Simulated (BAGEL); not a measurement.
**BCl3 (boron trichloride) at PBE0/6-311+G(d,p) (density fitting with cc-pvqz-jkfit)**

Aim: the energy change on altering one bond length of BCl3 (boron trichloride) at PBE0/6-311+G** (density fitting with cc-pvqz-jkfit), from 2 runs. 

The calculation is run with BAGEL 1.2.2.

**Experimental background.**

Boron trichloride is a planar, trigonal molecule (D₃h) in which three equal B–Cl σ bonds are supplemented by π donation from chlorine into the otherwise empty boron p orbital.

The bond length from gas electron diffraction is 1.742 Å [6]. An older compiled value, 1.72 ± 0.01 Å [5], is short against the modern distance of about 1.74 Å, and the diffraction value is to be preferred. Being averaged over vibration, the latter exceeds the equilibrium distance by some thousandths of an ångström, which matters at the precision quoted.

The π system and the chlorine lone pairs appear in compiled ultraviolet photoelectron data for the gas. The first ionisation, from the in-plane lone-pair orbital 1a₂′, has an adiabatic energy of 11.64 ± 0.02 eV and a vertical energy of 11.73 ± 0.01 eV [4]. For the band assigned to 1e″, the out-of-plane lone pairs, the corresponding energies are 12.19 ± 0.04 and 12.39 ± 0.02 eV [4]; this assignment is disputed, and another study gives the band to the in-plane orbital 3e′. The π-bonding orbital 1a₂″ follows at 14.22 ± 0.02 eV adiabatic and 14.42 ± 0.01 eV vertical [4]. The vertical energies are the ones to set beside a calculation that keeps the cation at the neutral geometry; the adiabatic ones call for a relaxed cation.

The strength of the bonds is reflected in the enthalpy of formation of the gas from the elements, compiled as −96.5 kcal/mol at 298 K [1, 2]. The value of −403.76 kJ/mol in another reference work [3] is the same figure in other units, so the three entries are best counted as one.

Sources

[1] a printed reference work, on thermochemical data for barium, beryllium, bismuth, boron compounds
[2] a printed reference work, on standard thermodynamic properties of inorganic and organic compounds
[3] a printed reference work, on standard thermodynamic data of inorganic and organic substances
[4] a printed reference work, on ultraviolet photoelectron ionization energies of small molecules
[5] a printed reference work, on bond lengths and angles of inorganic molecules
[6] a printed reference work, on gas-phase structures of small inorganic molecules

The runs below aren't set against these values.

**1. Starting point**

BCl3 has 4 atoms, charge 0, and is taken as a singlet. SMILES: `ClB(Cl)Cl`. The shape is that of a PBE0-D4/def2-TZVP optimisation.

Bond lengths: Cl1–B2 1.737 Å, B2–Cl3 1.737 Å, B2–Cl4 1.737 Å. Angles: Cl1–B2–Cl3 120.0°, Cl1–B2–Cl4 120.0°, Cl3–B2–Cl4 120.0°.

**2. The energy at PBE0/6-311+G(d,p) (density fitting with cc-pvqz-jkfit)**

File input.json:

```json
{ "bagel": [

{
  "title": "molecule",
  "basis": "6-311+gss.json",
  "df_basis": "cc-pvqz-jkfit",
  "angstrom": true,
  "geometry": [
    { "atom": "Cl", "xyz": [      -0.257920,       0.516440,       1.638340 ] },
    { "atom": "B", "xyz": [       0.000000,       0.000000,      -0.000010 ] },
    { "atom": "Cl", "xyz": [       0.942010,      -1.423060,      -0.324000 ] },
    { "atom": "Cl", "xyz": [      -0.684100,       0.906610,      -1.314320 ] }
  ]
},

{
  "title": "ks",
  "xc_func": "pbe0"
},

{
  "title": "print",
  "file": "orbitals.molden",
  "orbitals": true
}

]}
```

The basis set 6-311+G** is read from a file made from the Basis Set Exchange's data (not shown).

Command:

```
BAGEL_NUM_THREADS=1 BAGEL input.json > input.out
```

Standard output:

```text
* using 1 threads per process

  ===============================================================
  ===============================================================

  *** Geometry ***

  { "atom" : "Cl", "xyz" : [     -0.487398,      0.975930,      3.096014 ] },
  { "atom" : "B", "xyz" : [      0.000000,      0.000000,     -0.000019 ] },
  { "atom" : "Cl", "xyz" : [      1.780141,     -2.689194,     -0.612271 ] },
  { "atom" : "Cl", "xyz" : [     -1.292762,      1.713245,     -2.483705 ] },

  Number of auxiliary basis functions:      550

  Since a DF basis is specified, we compute 2- and 3-index integrals:
    o Being stored without compression. Storage requirement is 0.055 GB

  Number of basis functions:      112
  Number of electrons      :       56

    * METHOD: MOLECULE                             0.31

  *** Kohn-Sham DFT ***

    * Removing 6797 points whose weight is below 1.00e-10
    * Grid points: 52827

  === Nuclear Repulsion ===
   230.1731617545

       - DIIS with orbital gradients will be used.

  === KS iteration (pbe0 / 6-311+gss.json) ===
      0      -1338.86838521          0.23598471           0.37
      1      -1374.94308040          0.24685027           0.37
      2      -1394.13468156          0.11969155           0.37
      3      -1401.23450194          0.08441713           0.37
      4      -1403.88575592          0.04316605           0.37
      5      -1405.05310676          0.01211054           0.38
      6      -1405.11983832          0.00323345           0.38
      7      -1405.12454455          0.00090157           0.38
      8      -1405.12493413          0.00009949           0.37
      9      -1405.12493968          0.00003127           0.37
     10      -1405.12494032          0.00000327           0.38
     11      -1405.12494033          0.00000081           0.38
     12      -1405.12494033          0.00000006           0.37
     13      -1405.12494033          0.00000004           0.37
     14      -1405.12494033          0.00000001           0.37
     15      -1405.12494033          0.00000000           0.37
    * SCF iteration converged.

    * Permanent dipole moment:
           (    0.000025,    -0.000037,     0.000040) a.u.

    * METHOD: KS                                   6.21

    * METHOD: PRINT                                0.02

  ===============================================================
```

Wall time 6.9 s (1 thread of Arm Neoverse V2, shared host); peak memory 0.34 GiB.

**3. The distorted shape at the same level**

File input.json:

```json
{ "bagel": [

{
  "title": "molecule",
  "basis": "6-311+gss.json",
  "df_basis": "cc-pvqz-jkfit",
  "angstrom": true,
  "geometry": [
    { "atom": "Cl", "xyz": [      -0.567430,       1.136180,       3.604396 ] },
    { "atom": "B", "xyz": [       0.000000,       0.000000,      -0.000010 ] },
    { "atom": "Cl", "xyz": [       0.942010,      -1.423060,      -0.324000 ] },
    { "atom": "Cl", "xyz": [      -0.684100,       0.906610,      -1.314320 ] }
  ]
},

{ "title": "ks", "xc_func": "pbe0" },

{ "title": "print", "file": "orbitals.molden", "orbitals": true }

]}
```

The basis set 6-311+G** is read from a file made from the Basis Set Exchange's data (not shown).

Command:

```
BAGEL_NUM_THREADS=1 BAGEL input.json > input.out
```

Standard output:

```text
* using 1 threads per process

  ===============================================================
  ===============================================================

  *** Geometry ***

  { "atom" : "Cl", "xyz" : [     -1.072287,      2.147069,      6.811321 ] },
  { "atom" : "B", "xyz" : [      0.000000,      0.000000,     -0.000019 ] },
  { "atom" : "Cl", "xyz" : [      1.780141,     -2.689194,     -0.612271 ] },
  { "atom" : "Cl", "xyz" : [     -1.292762,      1.713245,     -2.483705 ] },

  Number of auxiliary basis functions:      550

  Since a DF basis is specified, we compute 2- and 3-index integrals:
    o Being stored without compression. Storage requirement is 0.055 GB

  Number of basis functions:      112
  Number of electrons      :       56

    * METHOD: MOLECULE                             0.28

  *** Kohn-Sham DFT ***

    * Removing 5353 points whose weight is below 1.00e-10
    * Grid points: 54271

  === Nuclear Repulsion ===
   176.4868823356

       - DIIS with orbital gradients will be used.

  === KS iteration (pbe0 / 6-311+gss.json) ===
      0      -1338.05646720          0.22749597           0.37
      1      -1371.30156956          0.25087115           0.36
      2      -1380.93355615          0.11090010           0.36
      3      -1380.83353528          0.09728652           0.35
      4      -1382.36230974          0.08963525           0.35
      5      -1395.56534705          0.04982516           0.36
      6      -1404.08770555          0.02680395           0.36
      7      -1404.65594307          0.01493575           0.36
      8      -1404.75807719          0.01127878           0.36
      9      -1404.82121526          0.00903696           0.36
     10      -1404.92481059          0.00196691           0.36
     11      -1404.92636506          0.00116951           0.36
     12      -1404.92749075          0.00030675           0.36
     13      -1404.92742831          0.00038052           0.36
     14      -1404.92743267          0.00036367           0.36
     15      -1404.92712224          0.00073832           0.36
     16      -1404.92754330          0.00002750           0.36
     17      -1404.92754396          0.00000290           0.36
     18      -1404.92754396          0.00000235           0.36
     19      -1404.92754397          0.00000023           0.36
     20      -1404.92754397          0.00000003           0.36
     21      -1404.92754397          0.00000002           0.36
     22      -1404.92754397          0.00000001           0.36
    * SCF iteration converged.

    * Permanent dipole moment:
           (   -0.478370,     0.957879,     3.038910) a.u.

    * METHOD: KS                                   8.50

    * METHOD: PRINT                                0.02

  ===============================================================
```

Wall time 9 s (1 thread of Arm Neoverse V2, shared host); peak memory 0.34 GiB.

**4. Results**

At PBE0/6-311+G** (density fitting with cc-pvqz-jkfit):

| quantity | value |
| --- | --- |
| first shape: total energy | -1405.12494 Eh |
| first shape: dipole moment | 0.00 D |
| first shape: HOMO energy | -9.18 eV |
| first shape: LUMO energy | -1.77 eV |
| first shape: HOMO–LUMO gap | 7.41 eV |
| distorted shape: total energy | -1404.92754 Eh |
| distorted shape: dipole moment | 8.19 D |
| distorted shape: HOMO energy | -7.36 eV |
| distorted shape: LUMO energy | -5.67 eV |
| distorted shape: HOMO–LUMO gap | 1.70 eV |
| energy change with the Cl1–B2 bond stretched from 1.737 to 3.822 Å | 5.371 eV |

**Reading.** With the Cl1–B2 bond stretched from 1.737 to 3.822 Å the energy rises by 5.37 eV (518 kJ/mol). The first shape isn't relaxed at this level, so the change isn't measured from a minimum. A restricted reference can't describe the breaking bond well at this length.
